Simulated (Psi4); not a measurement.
# F2 (fluorine) at M06-2X/cc-pVTZ

Aim: the vertical singlet–triplet gap of F2 (fluorine) at M06-2X/cc-pVTZ, from 2 runs. 

The calculation is run with Psi4 1.11.

4 further runs of the same task are left out: 4 that didn't finish.

**Experimental background.**

The values below, for gaseous F₂ in its electronic ground state, are compiled in reference works and serve as a guide rather than as fine tests. The bond dissociation energy is given as 37.8 kcal/mol at 298 K [1], 156 kJ/mol [3] and 1.66 eV [2]. The last exceeds the usual zero-kelvin value of 1.60 eV by about the zero-point energy. A static calculation without spin–orbit coupling gives a well deeper than the zero-kelvin dissociation energy by about 0.09 eV: some 0.06 eV is zero-point energy, and 0.03 eV comes from the spin–orbit lowering of the two separated atoms. The dissociation enthalpy at 298 K lies about 0.04 eV above the zero-kelvin value.

The equilibrium bond length is 1.4119 Å from Raman spectroscopy [4], also listed as 1.41 Å [2]. An old value of 1.435 Å [5] is too long. The rotational constant, 0.89 cm⁻¹ [9], agrees with the shorter distance; the longer one would give about 0.86 cm⁻¹.

For the stretching vibration, the harmonic constant is 916.6 cm⁻¹ [2], and this is the number to set beside a harmonic calculation. An older value of 892 cm⁻¹ [8] lies near the observed fundamental, which anharmonicity places some 20 cm⁻¹ below the harmonic constant.

The first ionisation energy is 15.686 eV [2] or, rounded, 15.7 eV [6]; an old value of 15.83 eV [7] is high against the usual 15.7 eV. The electron affinity is 2.96 eV [10], an older value slightly below the usual 3.0–3.1 eV. It is to be compared with a calculation in which the anion is relaxed to its own, much longer bond length. The polarizability volume is 1.3 Å³ [11], a rounded older value.

Sources

[1] a printed reference work, on bond dissociation energies of gaseous molecules
[2] a printed reference work, on atomic polarizabilities and spectroscopic constants of diatomic molecules
[3] a printed reference work, on preparation and properties of halogen fluorides
[4] a printed reference work, on bond lengths and angles of gas-phase inorganic molecules
[5] a printed reference work, on semiempirical orbital calculations compared with observed diatomic molecules
[6] a printed reference work, on Hartree-Fock wave functions of diatomic molecules
[7] a printed reference work, on ionisation energies of atoms and small molecules
[8] a printed reference work, on real-space finite-difference calculations of diatomic molecules
[9] a printed reference work, on rotational energy levels and spectroscopy of linear molecules
[10] a printed reference work, on molecular dipole moments, polarizabilities and electron affinities
[11] a printed reference work, on intermolecular forces, dipole moments and molecular polarizabilities

This is context; the session makes no direct comparison.

## 1. Starting point

F2: 2 atoms, total charge 0, spin state singlet. SMILES: `FF`. The shape is that of a PBE0-D4/def2-TZVP optimisation.

Bond lengths: F1–F2 1.376 Å.

## 2. Energy and gradient at M06-2X/cc-pVTZ

The input, run.py:

```python
import psi4

psi4.set_memory('1600 MB')
psi4.set_num_threads(1)
psi4.set_output_file('output.dat', False)

mol = psi4.geometry("""
0 1
F     -0.583900     0.212400    -0.295000
F      0.583900    -0.212400     0.295000
symmetry c1
""")

options = {'basis': 'cc-pVTZ', 'reference': 'rks', 'puream': True, 'e_convergence': 1e-09, 'd_convergence': 1e-08, 'scf_type': 'pk', 'dft_radial_points': 99, 'dft_spherical_points': 590}
psi4.set_options(options)

energy_value, wavefunction = psi4.gradient("m06-2x", molecule=mol, return_wfn=True)
print('gradient / Eh bohr^-1')
print(energy_value.np.round(6))
print(f'energy = {wavefunction.energy():.10f} Eh')
```

On the command line:

```sh
$ python run.py
```

output.dat:

```text
[...]
  Running in c1 symmetry.
[...]
  Nuclear repulsion =   31.159450748216873
[...]
  Multiplicity = 1
[...]
  Nalpha       = 9
  Nbeta        = 9
[...]
    Number of basis functions: 60
[...]
   @RKS iter   1:  -199.49872061466741   -3.54647e-01   4.24335e-03 DIIS/ADIIS
[...]
   @RKS iter   8:  -199.51473373091972   -9.66338e-13   9.41724e-10 DIIS
[...]
    Orbital Energies [Eh]
    ---------------------
    Doubly Occupied:
       1A    -25.356534     2A    -25.356393     3A     -1.524608
       4A     -1.246631     5A     -0.686079     6A     -0.662062
       7A     -0.662062     8A     -0.512467     9A     -0.512467
[...]
  @RKS Final Energy:  -199.51473373091972
   => Energetics <=
    Nuclear Repulsion Energy =             31.1594507482168730
    One-Electron Energy =                -340.1132664384707596
    Two-Electron Energy =                 119.3768776849944260
    DFT Exchange-Correlation Energy =      -9.9377957256602869
    Empirical Dispersion Energy =           0.0000000000000000
    VV10 Nonlocal Energy =                  0.0000000000000000
    Total Energy =                       -199.5147337309197155
[...]
 Multipole Moments:
 ------------------------------------------------------------------------------------
     Multipole            Electronic (a.u.)      Nuclear  (a.u.)        Total (a.u.)
 ------------------------------------------------------------------------------------
 L = 1.  Multiply by 2.5417464519 to convert [e a0] to [Debye]
 Dipole X            :          0.0000000            0.0000000            0.0000000
 Dipole Y            :         -0.0000000            0.0000000           -0.0000000
 Dipole Z            :          0.0000000            0.0000000            0.0000000
 Magnitude           :                                                    0.0000000
[...]
  -Total Gradient:
     Atom            X                  Y                   Z
    ------   -----------------  -----------------  -----------------
       1       -0.008655092072     0.000000000000     0.000000000000
       2        0.008655092072    -0.000000000000    -0.000000000000
[...]
```

On the terminal:

```text
gradient / Eh bohr^-1
[[-0.008655  0.        0.      ]
 [ 0.008655 -0.       -0.      ]]
energy = -199.5147337309 Eh
```

Wall time 9.3 s (1 thread of Intel Xeon Platinum 8259CL at 2.50GHz (Skylake/Cascade Lake), shared host); peak memory 0.7 GiB.

## 3. The triplet: a single-point energy at UM06-2X/cc-pVTZ

The input, f2.json:

```json
{
  "schema_name": "qcschema_input",
  "schema_version": 1,
  "molecule": {
    "schema_name": "qcschema_molecule",
    "schema_version": 2,
    "symbols": ["F", "F"],
    "geometry": [-1.10341108, 0.40137783, -0.55746921, 1.10341108, -0.40137783, 0.55746921],
    "molecular_charge": 0,
    "molecular_multiplicity": 3,
    "fix_symmetry": "c1"
  },
  "driver": "energy",
  "model": {
    "method": "m06-2x",
    "basis": "cc-pVTZ"
  },
  "keywords": {
    "reference": "uks",
    "puream": true,
    "e_convergence": 1e-09,
    "d_convergence": 1e-08,
    "scf_type": "pk",
    "dft_radial_points": 99,
    "dft_spherical_points": 590,
    "maxiter": 100,
    "scf_properties": ["MAYER_INDICES", "MULLIKEN_CHARGES", "LOWDIN_CHARGES"]
  }
}
```

On the command line:

```sh
$ psi4 --qcschema f2.json -n 1 --memory 1600MB
```

stdout:

```text
[...]
  Running in c1 symmetry.
[...]
  Nuclear repulsion =   31.159450805153512
[...]
  Multiplicity = 3
[...]
  Nalpha       = 10
  Nbeta        = 8
[...]
    Number of basis functions: 60
[...]
   @UKS iter   1:  -199.36155634063911   -2.17483e-01   3.08637e-03 ADIIS/DIIS
[...]
   @UKS iter   9:  -199.37470974237169   -1.22213e-12   4.24110e-09 DIIS
[...]
   @S^2 Observed:                2.010825689E+00
[...]
    Orbital Energies [Eh]
    ---------------------
    Alpha Occupied:
       1A    -25.339778     2A    -25.339698     3A     -1.553014
       4A     -1.293586     5A     -0.781616     6A     -0.707716
       7A     -0.667271     8A     -0.570105     9A     -0.525896
      10A     -0.379846
    Alpha Virtual:
      11A      0.664542    12A      0.698497    13A      0.717439
      14A      0.809627    15A      0.832411    16A      0.849869
      17A      0.967431    18A      1.522294    19A      1.659625
      20A      1.681658    21A      1.835757    22A      1.836086
      23A      2.077104    24A      2.077162    25A      2.166587
[...]
  @UKS Final Energy:  -199.37470974237169
   => Energetics <=
    Nuclear Repulsion Energy =             31.1594508051535115
    One-Electron Energy =                -340.2139837639412008
    Two-Electron Energy =                 119.6309359172497437
    DFT Exchange-Correlation Energy =      -9.9511127008337450
    Empirical Dispersion Energy =           0.0000000000000000
    VV10 Nonlocal Energy =                  0.0000000000000000
    Total Energy =                       -199.3747097423716923
[...]
 Multipole Moments:
 ------------------------------------------------------------------------------------
     Multipole            Electronic (a.u.)      Nuclear  (a.u.)        Total (a.u.)
 ------------------------------------------------------------------------------------
 L = 1.  Multiply by 2.5417464519 to convert [e a0] to [Debye]
 Dipole X            :          0.0000000            0.0000000            0.0000000
 Dipole Y            :          0.0000000            0.0000000            0.0000000
 Dipole Z            :          0.0000000            0.0000000            0.0000000
 Magnitude           :                                                    0.0000000
[...]
  Mulliken Charges: (a.u.)
   Center  Symbol    Alpha    Beta     Spin     Total
       1     F     5.00000  4.00000  1.00000 -0.00000
       2     F     5.00000  4.00000  1.00000  0.00000
   Total alpha = 10.00000, Total beta =  8.00000, Total charge =  0.00000
  Lowdin Charges: (a.u.)
   Center  Symbol    Alpha    Beta     Spin     Total
       1     F     5.00000  4.00000  1.00000 -0.00000
       2     F     5.00000  4.00000  1.00000  0.00000
  Total alpha = 10.00000, Total beta =  8.00000, Total charge = -0.00000
[...]
```

The result, in JSON:

```text
{
 "driver": "energy",
 "model": {
  "method": "m06-2x",
  "basis": "cc-pVTZ"
 },
 "success": true,
 "return_result": -199.3747097423717,
 "properties": {
  "calcinfo_nbasis": 60,
  "calcinfo_nmo": 60,
  "calcinfo_nalpha": 10,
  "calcinfo_nbeta": 8,
  "calcinfo_natom": 2,
  "nuclear_repulsion_energy": 31.15945080515351,
  "return_energy": -199.3747097423717,
  "scf_one_electron_energy": -340.2139837639412,
  "scf_two_electron_energy": 119.63093591724974,
  "scf_xc_energy": -9.951112700833745,
  "scf_dipole_moment": [2.8377300509419e-13, 5.987814125990993e-16, 1.6602103940100677e-15],
  "scf_total_energy": -199.3747097423717,
  "scf_iterations": 9
 }
}
```

Wall time 9.9 s (1 thread of Intel Xeon Platinum 8259CL at 2.50GHz (Skylake/Cascade Lake), shared host); peak memory 0.7 GiB.

## 4. Outcome

Level: M06-2X/cc-pVTZ.

| quantity | value |
| --- | --- |
| singlet: total energy | -199.51473 Eh |
| singlet: dipole moment | 0.00 D |
| singlet: HOMO energy | -13.94 eV |
| singlet: LUMO energy | -1.26 eV |
| singlet: HOMO–LUMO gap | 12.69 eV |
| singlet: largest force on an atom | 0.445 eV/Å |
| triplet: total energy | -199.37471 Eh |
| triplet: dipole moment | 0.00 D |
| triplet: HOMO energy (highest over α and β) | -10.34 eV |
| triplet: LUMO energy (lowest over α and β) | -5.18 eV |
| triplet: ⟨S²⟩ | 2.011 |
| vertical energy of the triplet above the singlet | 3.810 eV |

What this shows: At this shape the triplet lies 3.81 eV (88 kcal/mol) above the singlet. The largest force (singlet) is 0.45 eV/Å: the shape isn't a stationary point for this species at this level.
